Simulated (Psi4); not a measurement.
**B3LYP/def2-SV(P) (sweep point 1) run of SiH2 (SMILES [SiH2])**

What is the vertical singlet–triplet gap of SiH2 at B3LYP/def2-SV(P) (sweep point 1)? Input form: a Python script.

The results are computed with Psi4 1.11.

**What is known from experiment.**

Silylene is a bent molecule with a singlet ground state, in which silicon keeps a lone pair of largely s character and binds the two hydrogens mainly through its p orbitals, so that the H–Si–H angle lies close to a right angle. Reference works give this angle as 92.5° [1] and, for the effective r₀ structure, 92.1° [4]; the Si–H bond length is given as 0.1516 nm [1].

The compiled rotational constants of the ground vibrational level are A₀ = 8.096 cm⁻¹, B₀ = 7.021 cm⁻¹ and C₀ = 3.700 cm⁻¹ [4]. Zero-point motion lowers them slightly, by roughly 2% or less, from the constants of the static equilibrium geometry.

The lone pair also governs the lowest singlet excitation, Ã ¹B₁ ← X̃¹A₁, which promotes one of its electrons into the empty out-of-plane p orbital. Laser-induced fluorescence in silane or disilane plasmas uses excitation at 580 nm [5]. This wavelength pumps a single vibronic band, and is neither an absorption maximum nor a vertical excitation energy.

For the energy of forming the molecule from the elements, a reference work gives an enthalpy of 273 ± 2 kJ/mol for the singlet at 298 K [3]. Older compiled values are lower: kinetic work is quoted at 243, 248, 254 ± 5 and 256 ± 5 kJ/mol [1], and another compilation gives 245.2 ± 15 kJ/mol at 298 K [2]. Later work supports a value near 273 kJ/mol, which is therefore the one to set beside a calculation. The comparison requires the singlet state, since the triplet lies well above it. As compiled figures, these values suit a general check of structure and energetics better than a fine test of method.

Sources

[1] a printed reference work, on structures and heats of formation of silylenes
[2] a printed reference work, on heats of formation of free radicals
[3] a printed reference work, on enthalpies of formation of free radicals
[4] a printed reference work, on rotational constants and geometry of small molecules
[5] a printed reference work, on laser-induced fluorescence detection of plasma species

The runs below aren't set against these values.

### Step 1. The system as given

SiH2 has 3 atoms, charge 0, and is taken as a singlet. As SMILES, `[SiH2]`. The shape is that of a PBE0-D4/def2-TZVP optimisation.

Bond lengths: Si1–H2 1.525 Å, Si1–H3 1.525 Å. Angles: H2–Si1–H3 91.2°.

### Step 2. A single-point energy at B3LYP/def2-SV(P) (sweep point 1)

The input, calc.py:

```python
import psi4

psi4.set_memory(1600000000)
psi4.set_num_threads(1)
psi4.core.set_output_file('run.log', False)

molecule = psi4.geometry("""
0 1
Si    -0.491200     0.468600    -0.213600
H      0.840300     0.578600     0.522500
H     -0.349100    -1.047200    -0.308900
symmetry c1
""")

psi4.set_options({
    'puream': True,
    'scf_type': 'pk',
    'dft_radial_points': 99,
    'dft_spherical_points': 590,
})

e_tot, wfn = psi4.energy('b3lyp/def2-SV(P)', molecule=molecule, return_wfn=True)
print(f'b3lyp/def2-SV(P) energy: {e_tot:.10f} Eh')
```

Launch:

```console
$ python calc.py
```

run.log:

```text
[...]
  Running in c1 symmetry.
[...]
  Nuclear repulsion =    9.956246036569164
[...]
  Multiplicity = 1
[...]
  Nalpha       = 8
  Nbeta        = 8
[...]
    Number of basis functions: 22
[...]
   @RKS iter   1:  -290.51875867166723   -3.51749e-01   6.00972e-03 ADIIS/DIIS
[...]
   @RKS iter   6:  -290.53545179189808   -6.89721e-09   1.50744e-07 DIIS
[...]
    Orbital Energies [Eh]
    ---------------------
    Doubly Occupied:
       1A    -66.125731     2A     -5.297291     3A     -3.664570
       4A     -3.655784     5A     -3.653008     6A     -0.508398
       7A     -0.329575     8A     -0.243658
[...]
  @RKS Final Energy:  -290.53545179189808
   => Energetics <=
    Nuclear Repulsion Energy =              9.9562460365691638
    One-Electron Energy =                -421.6242190397326794
    Two-Electron Energy =                 138.5294047472094405
    DFT Exchange-Correlation Energy =     -17.3968835359439780
    Empirical Dispersion Energy =           0.0000000000000000
    VV10 Nonlocal Energy =                  0.0000000000000000
    Total Energy =                       -290.5354517918980264
[...]
 Multipole Moments:
 ------------------------------------------------------------------------------------
     Multipole            Electronic (a.u.)      Nuclear  (a.u.)        Total (a.u.)
 ------------------------------------------------------------------------------------
 L = 1.  Multiply by 2.5417464519 to convert [e a0] to [Debye]
 Dipole X            :         -1.3212361            1.3986185            0.0773824
 Dipole Y            :          1.1661541           -1.2344223           -0.0682682
 Dipole Z            :          0.0000000            0.0000000            0.0000000
 Magnitude           :                                                    0.1031919
[...]
```

Standard output:

```text
b3lyp/def2-SV(P) energy: -290.5354517919 Eh
```

Run time: 1.6 s. Hardware: 1 thread of AMD EPYC 9R45 (Zen 5), shared host; peak memory 0.31 GiB.

### Step 3. The triplet at the same level

The input, job.py:

```python
import psi4

psi4.set_memory(1600000000)
psi4.set_num_threads(1)
psi4.core.set_output_file('output.dat', False)

geom = psi4.geometry("""
0 3
Si    -0.491200     0.468600    -0.213600
H      0.840300     0.578600     0.522500
H     -0.349100    -1.047200    -0.308900
symmetry c1
""")

psi4.set_options({
    'reference': 'uks',
    'puream': True,
    'scf_type': 'pk',
    'dft_radial_points': 99,
    'dft_spherical_points': 590,
    'maxiter': 150,
})

e = psi4.energy('b3lyp/def2-SV(P)', molecule=geom)
print(f'b3lyp/def2-SV(P) energy: {e:.10f} Eh')
for k, v in sorted(psi4.core.scalar_variables().items()):
    print(f'{k:45s} {v:18.10f}')
```

Launch:

```console
$ python job.py
```

output.dat:

```text
[...]
  Running in c1 symmetry.
[...]
  Nuclear repulsion =    9.956246036569164
[...]
  Multiplicity = 3
[...]
  Nalpha       = 9
  Nbeta        = 7
[...]
    Number of basis functions: 22
[...]
   @UKS iter   1:  -290.46665286950434   -2.99644e-01   6.88645e-03 ADIIS/DIIS
[...]
   @UKS iter   7:  -290.48836877237397   -1.34889e-09   1.32387e-07 DIIS
[...]
   @S^2 Observed:                2.001347659E+00
[...]
    Orbital Energies [Eh]
    ---------------------
    Alpha Occupied:
       1A    -66.130656     2A     -5.303542     3A     -3.667124
       4A     -3.666784     5A     -3.662202     6A     -0.529927
       7A     -0.342538     8A     -0.295727     9A     -0.198374
    Alpha Virtual:
      10A      0.009675    11A      0.069092    12A      0.158740
      13A      0.315346    14A      0.326907    15A      0.380605
      16A      0.418149    17A      0.418772    18A      0.426427
      19A      0.485845    20A      0.532932    21A      0.674549
      22A      0.832110
[...]
  @UKS Final Energy:  -290.48836877237397
   => Energetics <=
    Nuclear Repulsion Energy =              9.9562460365691638
    One-Electron Energy =                -421.5083228564337219
    Two-Electron Energy =                 138.4494506487704086
    DFT Exchange-Correlation Energy =     -17.3857426012798193
    Empirical Dispersion Energy =           0.0000000000000000
    VV10 Nonlocal Energy =                  0.0000000000000000
    Total Energy =                       -290.4883687723739740
[...]
 Multipole Moments:
 ------------------------------------------------------------------------------------
     Multipole            Electronic (a.u.)      Nuclear  (a.u.)        Total (a.u.)
 ------------------------------------------------------------------------------------
 L = 1.  Multiply by 2.5417464519 to convert [e a0] to [Debye]
 Dipole X            :         -1.5941846            1.3986185           -0.1955661
 Dipole Y            :          1.4070443           -1.2344223            0.1726220
 Dipole Z            :          0.0000000            0.0000000            0.0000000
 Magnitude           :                                                    0.2608533
[...]
```

The script printed:

```text
b3lyp/def2-SV(P) energy: -290.4883687724 Eh
CURRENT ENERGY                                   -290.4883687724
CURRENT REFERENCE ENERGY                         -290.4883687724
DD SOLVATION ENERGY                                 0.0000000000
DFT FUNCTIONAL TOTAL ENERGY                      -290.4883687724
DFT TOTAL ENERGY                                 -290.4883687724
DFT VV10 ENERGY                                     0.0000000000
DFT XC ENERGY                                     -17.3857426013
GRID ELECTRONS ALPHA                                9.0000000222
GRID ELECTRONS BETA                                 7.0000000172
GRID ELECTRONS TOTAL                               16.0000000394
NUCLEAR REPULSION ENERGY                            9.9562460366
ONE-ELECTRON ENERGY                              -421.5083228564
PCM POLARIZATION ENERGY                             0.0000000000
PE ENERGY                                           0.0000000000
SCF ITERATION ENERGY                             -290.4883687724
SCF ITERATIONS                                      7.0000000000
SCF TOTAL ENERGY                                 -290.4883687724
TWO-ELECTRON ENERGY                               138.4494506488
XC GRID RADIAL POINTS                              99.0000000000
XC GRID SPHERICAL POINTS                          590.0000000000
XC GRID TOTAL POINTS                           167538.0000000000
```

Wall time 2.2 s (1 thread of AMD EPYC 9R45 (Zen 5), shared host); peak memory 0.31 GiB.

### Step 4. What came out

At B3LYP/def2-SV(P) (sweep point 1):

```
                                        quantity          value
                           singlet: total energy  -290.53545 Eh
                          singlet: dipole moment         0.26 D
                            singlet: HOMO energy       -6.63 eV
                            singlet: LUMO energy       -3.23 eV
                          singlet: HOMO–LUMO gap        3.40 eV
                           triplet: total energy  -290.48837 Eh
                          triplet: dipole moment         0.66 D
     triplet: HOMO energy (highest over α and β)       -5.40 eV
      triplet: LUMO energy (lowest over α and β)       -4.55 eV
                                   triplet: ⟨S²⟩          2.001
vertical energy of the triplet above the singlet       1.281 eV
```

**Reading.** At this shape the triplet lies 1.28 eV (30 kcal/mol) above the singlet.
